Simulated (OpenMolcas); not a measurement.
# CF4 (tetrafluoromethane) at 6 levels

Aim: a comparison of 6 runs (HF/3-21G, HF/aug-cc-pVDZ, B3LYP/aug-cc-pVDZ, M06-L/aug-cc-pVDZ, PBE/aug-cc-pVDZ, revPBE/aug-cc-pVDZ) of CF4 (tetrafluoromethane). 

Program for the calculation: OpenMolcas 26.06.

**What is known from experiment.**

Reference works give the enthalpy of formation of the gas from the elements as −933.03 kJ/mol under standard conditions [1] and as −933.2 kJ/mol [2]; a compiled value for 0 K is −927.9 kJ/mol [3]. The last is the closest to a calculated reaction energy, but it still contains zero-point motion. That of the molecule amounts to roughly 45 kJ/mol and is offset only in part by that of the elements.

The mean static polarisability, from the dielectric constant, is compiled as 4.270 × 10⁻⁴⁰ C² m² J⁻¹ [5]. A compiled polarisability volume of 38.38 × 10⁻²⁵ cm³ [6] is the same quantity in other units, and the two agree. A dielectric measurement also takes in the vibrational polarisation, which is large for the strongly polar C–F bonds, so a purely electronic polarisability at fixed nuclei lies lower.

The compiled proton affinity is 529.3 kJ/mol [4]. X-ray photoelectron spectroscopy of the free molecule gave a C 1s binding energy of 301.8 ± 0.2 eV, a compiled value from work of 1970 [7].

Two values are less secure. The compiled F 1s binding energy, 695.0 ± 0.2 eV by the same technique [7], is an old one and lies somewhat below later determinations. The first ionisation energy is compiled as 16.0 eV [8], but CF₄⁺ dissociates promptly to CF₃⁺ and F, so this figure is unsuitable for comparison with an adiabatic energy.

Sources

[1] a printed reference work, on standard thermodynamic data of inorganic and organic substances
[2] a printed reference work, on thermochemical and physical properties of inorganic compounds
[3] a printed reference work, on standard thermodynamic properties of substances
[4] a printed reference work, on gas-phase proton affinities of small molecules
[5] a printed reference work, on molecular polarisabilities and hyperpolarisabilities of small molecules
[6] a printed reference work, on physical properties of adsorbate gases and vapors
[7] a printed reference work, on core-level binding energies of small gas molecules
[8] a printed reference work, on ionization and energy loss in detector gases

The runs below aren't set against these values.

### Step 1. The molecule

CF4: 5 atoms, total charge 0, spin state singlet. SMILES: `FC(F)(F)F`. The coordinates come from a PBE0-D4/def2-TZVP relaxation.

Bond lengths: F1–C2 1.318 Å, C2–F3 1.318 Å, C2–F4 1.318 Å, C2–F5 1.318 Å. Angles: F1–C2–F3 109.5°, F1–C2–F4 109.5°, F1–C2–F5 109.5°, F3–C2–F4 109.5°, F3–C2–F5 109.5°, F4–C2–F5 109.5°.

### Step 2. Energy and gradient at HF/3-21G (run 1)

Contents of mol.input:

```
* CF4 Hartree-Fock
&GATEWAY
BasLib=$CurrDir
Coord
5
angstrom
F       -0.850100       0.025300       0.989500
C        0.010000      -0.014700      -0.008300
F        1.157500      -0.501300       0.420100
F       -0.464000      -0.786000      -0.966200
F        0.196600       1.203000      -0.476700
Basis=3-21G
Group=NoSym
&SEWARD
&SCF
Thresholds=1e-10 1e-07 1e-07 1e-05
PrOrbitals=1 2
&ALASKA
```

The basis set 3-21G is read from a file made from the Basis Set Exchange's data (not shown).

Started as:

```
$ export MOLCAS_MEM=1860
$ pymolcas mol.input > mol.log
```

What it wrote:

```text
--- Start Module: gateway ---
[...]
--- Stop Module: gateway /rc=_RC_ALL_IS_WELL_ ---
[...]
      Basis functions           45
[...]
--- Start Module: scf ---
[...]
       Convergence after  11 Iterations
[...]
::    Total SCF energy                               -433.2960740051
[...]
      Total spin, S                                     0.0000000000
[...]
      Total electronic charge=   42.000000
      Total            charge=   -0.000000
[...]
      Dipole Moment (debye):
      Origin of the operator (angstrom)=    0.0100   -0.0147   -0.0083
                   X= -9.8423E-06               Y=  4.8364E-04               Z=  2.7845E-04           Total=  5.5815E-04
      Quadrupole Moment (debye*angstrom):
[...]
--- Stop Module: scf /rc=_RC_ALL_IS_WELL_ ---
--- Start Module: alaska ---
[...]
 *              Molecular gradients               *
 **************************************************
  Irreducible representation: a
 ------------------------------------------------------------------------------------------
                              X                       Y                       Z
 ------------------------------------------------------------------------------------------
  F1                6.02000403770298E-03   -2.98679845461169E-04   -6.98305115790632E-03
  C2               -4.11044961876050E-06    6.11329261637206E-05    4.58481336047395E-05
  F3               -8.01207978179974E-03    3.38501584472617E-03   -2.98833280469513E-03
  F4                3.29754821964734E-03    5.36250687259887E-03    6.66650586185824E-03
  F5               -1.30136202592102E-03   -8.50997579804513E-03    3.25902996711136E-03
 ------------------------------------------------------------------------------------------
--- Stop Module: alaska /rc=_RC_ALL_IS_WELL_ ---
[...]
```

It took 1.5 s on 1 thread of Intel Xeon 6975P-C (Granite Rapids), shared host; peak memory 0.38 GiB.

### Step 3. Energy and gradient at HF/aug-cc-pVDZ (run 2)

Contents of run.inp:

```
&GATEWAY
BasLib=$CurrDir
BasisSet
F.aug-cc-pVDZ....
F1 -0.850100 0.025300 0.989500 angstrom
F3 1.157500 -0.501300 0.420100 angstrom
F4 -0.464000 -0.786000 -0.966200 angstrom
F5 0.196600 1.203000 -0.476700 angstrom
End of Basis
BasisSet
C.aug-cc-pVDZ....
C2 0.010000 -0.014700 -0.008300 angstrom
End of Basis
&SEWARD
&SCF
Thresholds=1e-10 1e-07 1e-07 1e-05
PrOrbitals=1 2
&ALASKA
```

The basis set aug-cc-pVDZ is read from a file made from the Basis Set Exchange's data (not shown).

Started as:

```
$ export MOLCAS_MEM=1860
$ pymolcas run.inp > run.log
```

What it wrote:

```text
--- Start Module: gateway ---
[...]
--- Stop Module: gateway /rc=_RC_ALL_IS_WELL_ ---
[...]
      Basis functions          115
[...]
--- Start Module: scf ---
[...]
       Convergence after  11 Iterations
[...]
::    Total SCF energy                               -435.6947252123
[...]
      Total spin, S                                     0.0000000000
[...]
      Total electronic charge=   42.000000
      Total            charge=   -0.000000
[...]
      Dipole Moment (debye):
      Origin of the operator (angstrom)=    0.0100   -0.0147   -0.0083
                   X= -1.7147E-05               Y=  4.4057E-04               Z=  2.8410E-04           Total=  5.2451E-04
      Quadrupole Moment (debye*angstrom):
[...]
--- Stop Module: scf /rc=_RC_ALL_IS_WELL_ ---
[...]
--- Start Module: alaska ---
[...]
 *              Molecular gradients               *
 **************************************************
  Irreducible representation: a
 ------------------------------------------------------------------------------------------
                              X                       Y                       Z
 ------------------------------------------------------------------------------------------
  F1               -1.15504826414092E-02    5.19616355421526E-04    1.34005788669569E-02
  F3                1.54227213359199E-02   -6.55178115136756E-03    5.76076929090341E-03
  F4               -6.37961840963897E-03   -1.03839369628798E-02   -1.28897516889133E-02
  F5                2.51000651848532E-03    1.63634596171534E-02   -6.30769477620863E-03
  C2               -2.62680332227018E-06    5.26421417103855E-05    3.60983072738578E-05
 ------------------------------------------------------------------------------------------
--- Stop Module: alaska /rc=_RC_ALL_IS_WELL_ ---
[...]
```

Wall time 14 s (1 thread of Intel Xeon 6975P-C (Granite Rapids), shared host); peak memory 0.7 GiB.

Runs 3 to 5 aren't shown in full; the table further down has their settings and results.

### Step 4. Energy and gradient at revPBE/aug-cc-pVDZ (run 6)

Contents of mol.input:

```
* CF4 Kohn-Sham DFT

&GATEWAY
  BASLIB=$CurrDir
  COORD
  5
  bohr
  F     -1.60645618     0.04781007     1.86988400
  C      0.01889726    -0.02777897    -0.01568473
  F      2.18735799    -0.94731971     0.79387394
  F     -0.87683292    -1.48532473    -1.82585338
  F      0.37152016     2.27334053    -0.90083244
  BASIS=aug-cc-pVDZ
  GROUP=NoSym

&SEWARD
  GRIDINPUT
  Grid=UltraFine
  End of Grid

&SCF
  KSDFT=revPBE
  THRESHOLDS=1e-10 1e-07 1e-07 1e-05
  PRORBITALS=0

&ALASKA
```

The basis set aug-cc-pVDZ is read from a file made from the Basis Set Exchange's data (not shown).

Started as:

```
$ export MOLCAS_MEM=1860
$ pymolcas mol.input > mol.log
```

What it wrote:

```text
--- Start Module: gateway ---
[...]
--- Stop Module: gateway /rc=_RC_ALL_IS_WELL_ ---
[...]
      Basis functions          115
[...]
--- Start Module: scf ---
[...]
       Convergence after  12 Iterations
[...]
::    Total KS-DFT energy                            -437.4034645715
[...]
      Total spin, S                                     0.0000000000
[...]
      Total electronic charge=   42.000000
      Total            charge=   -0.000000
[...]
      Dipole Moment (debye):
      Origin of the operator (angstrom)=    0.0100   -0.0147   -0.0083
                   X= -1.9028E-05               Y=  3.9459E-04               Z=  2.7135E-04           Total=  4.7926E-04
      Quadrupole Moment (debye*angstrom):
[...]
--- Stop Module: scf /rc=_RC_ALL_IS_WELL_ ---
[...]
--- Start Module: alaska ---
[...]
 *              Molecular gradients               *
 **************************************************
  Irreducible representation: a
 ------------------------------------------------------------------------------------------
                              X                       Y                       Z
 ------------------------------------------------------------------------------------------
  F1                2.29440769285318E-02   -1.08305137977471E-03   -2.66154817533355E-02
  C2               -4.71783890886116E-06    4.09201125162531E-05    3.15597871694810E-05
  F3               -3.05969447125740E-02    1.29642112643538E-02   -1.14194665049805E-02
  F4                1.26302248949024E-02    2.05500276325186E-02    2.55253971026974E-02
  F5               -4.97263927187719E-03   -3.24721076297578E-02    1.24779913683568E-02
 ------------------------------------------------------------------------------------------
--- Stop Module: alaska /rc=_RC_ALL_IS_WELL_ ---
[...]
```

It took 29 s on 1 thread of Intel Xeon 6975P-C (Granite Rapids), shared host; peak memory 0.7 GiB.

### Step 5. All runs side by side

```csv
run,level,integration grid,energy (Eh),dipole moment (D),HOMO energy (eV),LUMO energy (eV),wall time
1,HF/3-21G,–,-433.296074,0.00,-18.44,11.34,1.5 s
2,HF/aug-cc-pVDZ,–,-435.694725,0.00,-18.65,2.16,14 s
3,B3LYP/aug-cc-pVDZ,UltraFine,-437.543293,0.00,-12.33,0.21,29 s
4,M06-L/aug-cc-pVDZ,UltraFine,-437.490555,0.00,-10.91,0.15,37 s
5,PBE/aug-cc-pVDZ,UltraFine,-437.135798,0.00,-10.38,-0.09,29 s
6,revPBE/aug-cc-pVDZ,UltraFine,-437.403465,0.00,-10.30,-0.16,29 s
```

### Step 6. Results

```
                       quantity          value
            run 6: total energy  -437.40346 Eh
           run 6: dipole moment         0.00 D
             run 6: HOMO energy      -10.30 eV
             run 6: LUMO energy       -0.16 eV
           run 6: HOMO–LUMO gap       10.13 eV
run 6: largest force on an atom     1.808 eV/Å
```

In words: The HOMO–LUMO gap runs from 10.13 eV (revPBE/aug-cc-pVDZ) to 29.78 eV (HF/3-21G). The two ends differ in method and basis. Totals of different functionals can't be ranked against each other. All runs together took 2.3 min, the longest 37 s.
